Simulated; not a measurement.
# CrB2: the cost of one run

Computed with an electronic-structure code (DFT PBEsol, scalar-relativistic, plane waves, PAW, unless a step's input says otherwise).

3 further runs of the same task are left out: 3 set aside as unsound or not needed. Runs told in other sessions of the task aren't counted.

## (1) The starting structure

It takes space group P6/mmm (No. 191, hexagonal). The conventional cell has a = 2.957 Å, b = 2.957 Å, c = 2.926 Å, α = 90.00°, β = 90.00°, γ = 120.00°. Around Cr (site symmetry 6/mmm) lie 12 B at 2.25 Å. Around B (site symmetry -6m2) lie 3 B at 1.71 Å and 6 Cr at 2.25 Å.

Structure file:

```cif
data_structure
_symmetry_space_group_name_H-M 'P6/mmm'
_symmetry_Int_Tables_number 191
_cell_length_a 2.9571
_cell_length_b 2.9571
_cell_length_c 2.9262
_cell_angle_alpha 90.000
_cell_angle_beta 90.000
_cell_angle_gamma 120.000
_cell_volume 22.16
loop_
_atom_site_label
_atom_site_type_symbol
_atom_site_symmetry_multiplicity
_atom_site_Wyckoff_symbol
_atom_site_fract_x
_atom_site_fract_y
_atom_site_fract_z
_atom_site_occupancy
Cr1 Cr 1 a 0.00000 0.00000 0.00000 1
B1 B 2 d 0.33333 0.66667 0.50000 1
```

It is the result of an earlier relaxation at this level (volume 7.39 Å³/atom; gap on the mesh: none (metal), site moments up to 0.6 μB).

## (2) The cell under 2 GPa

At a set pressure the run lowers the enthalpy E + PV, so the energy alone may rise along the way.

File input.yaml:

```yaml
crystal:
  lattice:
    - [2.9571359005, 0.0, 0.0]
    - [-1.4785679503, 2.5609548123, 0.0]
    - [0.0, 0.0, 2.9261586749]
  atoms:
    - { symbol: Cr, position: [0.0, 0.0, 0.0], spin: 0.63 }
    - { symbol: B, position: [0.3333333333, 0.6666666667, 0.5] }
    - { symbol: B, position: [0.6666666667, 0.3333333333, 0.5] }
basis:
  ecutwfc: 420
kpoints:
  mp_grid: { grid: [18, 18, 14] }
hamiltonian:
  xc: pbesol
scf:
  occupations: { method: gaussian, width: 0.2 }
output:
  forces: true
  stress: true
  eigenvalues: true
  populations: true
magnetization:
  spin_polarized: true
relax:
  adjacent_minimum: "off"
  f_tol: 0.001
  max_steps: 60
  cell: { stress_tol: 0.02, p_target: 2.0 }
```

Run with:

```
> dft run input.yaml --threads 1 --pin off --max-ram 3072MiB --backend cpu --events-out ev --progress --plain --runs-dir out
```

Q: Estimate wall time and peak memory on 1 thread of Arm Neoverse V2, shared host.

About 93 s, with a peak of 0.46 GiB.
